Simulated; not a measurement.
# AlNi: the cost of one run

Computed with an electronic-structure code, driven from Python. The levels of theory stand in the script.

## Step 1: The system

The structure is cubic, space group Pm-3m (No. 221). The conventional cell has a = 2.881 Å, b = 2.881 Å, c = 2.881 Å, α = 90.00°, β = 90.00°, γ = 90.00°. Al (site symmetry m-3m) is surrounded by 8 Ni at 2.50 Å. Ni (site symmetry m-3m) has 8 Al at 2.50 Å as nearest neighbours.

The script reads POSCAR_alni:

```text
AlNi
1.0
   2.88100000    0.00000000    0.00000000
   0.00000000    2.88100000    0.00000000
   0.00000000    0.00000000    2.88100000
Al Ni
1 1
Direct
   0.00000000    0.00000000    0.00000000
   0.50000000    0.50000000    0.50000000
```

## Step 2: The code

Contents of lattice_alni.py:

```python
'''How the lattice of AlNi depends on the functional.'''

import dft
from ase.io import read
import numpy as np

def edges_and_angles(cell):
    cell = np.asarray(cell)
    a, b, c = np.linalg.norm(cell, axis=1)
    cosines = cell[1] @ cell[2] / (b * c), cell[0] @ cell[2] / (a * c), cell[0] @ cell[1] / (a * b)
    return (a, b, c, *np.degrees(np.arccos(cosines)))


def main() -> None:
    atoms = read('POSCAR_alni', format='vasp')
    system = dft.Crystal.from_ase(atoms).moments(Ni=1.5)

    calculation = (
        system.calculation()
        .occupations('Fermi-Dirac', width=0.1)
        .spin('collinear')  # spin-polarised run
        .kpoints(10, 10, 10)
        .relax(cell=True, force_tolerance=0.05)  # relax until the tolerances are met
    )

    levels = [('lda', 'none'), ('pbe', 'd3bj'), ('rpbe', 'none')]
    print('level            a       b       c    alpha   beta  gamma  V/atom  steps')
    for name, dispersion in levels:
        seen = []
        run = calculation.functional(name, dispersion=dispersion).session().plan()
        outcome = run.execute(on_event=lambda e: seen.append(e) if e['event'] == 'relax_step' else None)
        cell = outcome.lattice.cell_ang
        label = name if dispersion == 'none' else f'{name}+{dispersion}'
        print('{:13s} {:7.4f} {:7.4f} {:7.4f} {:6.2f} {:6.2f} {:6.2f}'.format(label, *edges_and_angles(cell)), f'{abs(np.linalg.det(cell)) / len(outcome.lattice.sites):7.3f} {len(seen):5d}')


if __name__ == '__main__':
    main()
```

## Step 3: The input behind the calls

The package turns the script's settings into the engine's input (first run):

```yaml
crystal:
  lattice:
    - [2.881, 0.0, 0.0]
    - [0.0, 2.881, 0.0]
    - [0.0, 0.0, 2.881]
  atoms:
    - { symbol: Al, position: [0.0, 0.0, 0.0] }
    - { symbol: Ni, position: [0.5, 0.5, 0.5] }
kpoints:
  mp_grid:
    grid: [10, 10, 10]
hamiltonian:
  xc: lda
  dispersion: none
magnetization:
  spin_polarized: true
  per_species:
    Ni: 1.5
scf:
  occupations:
    method: fermi_dirac
    width: 0.1
relax:
  f_tol: 0.05
  cell: {}
```

## Step 4: Running it

Run with:

```
> python lattice_alni.py
```

Q: Estimate wall time and peak memory on 1 thread of Arm Neoverse V2, shared host.

About 38 s, with a peak of 0.46 GiB.
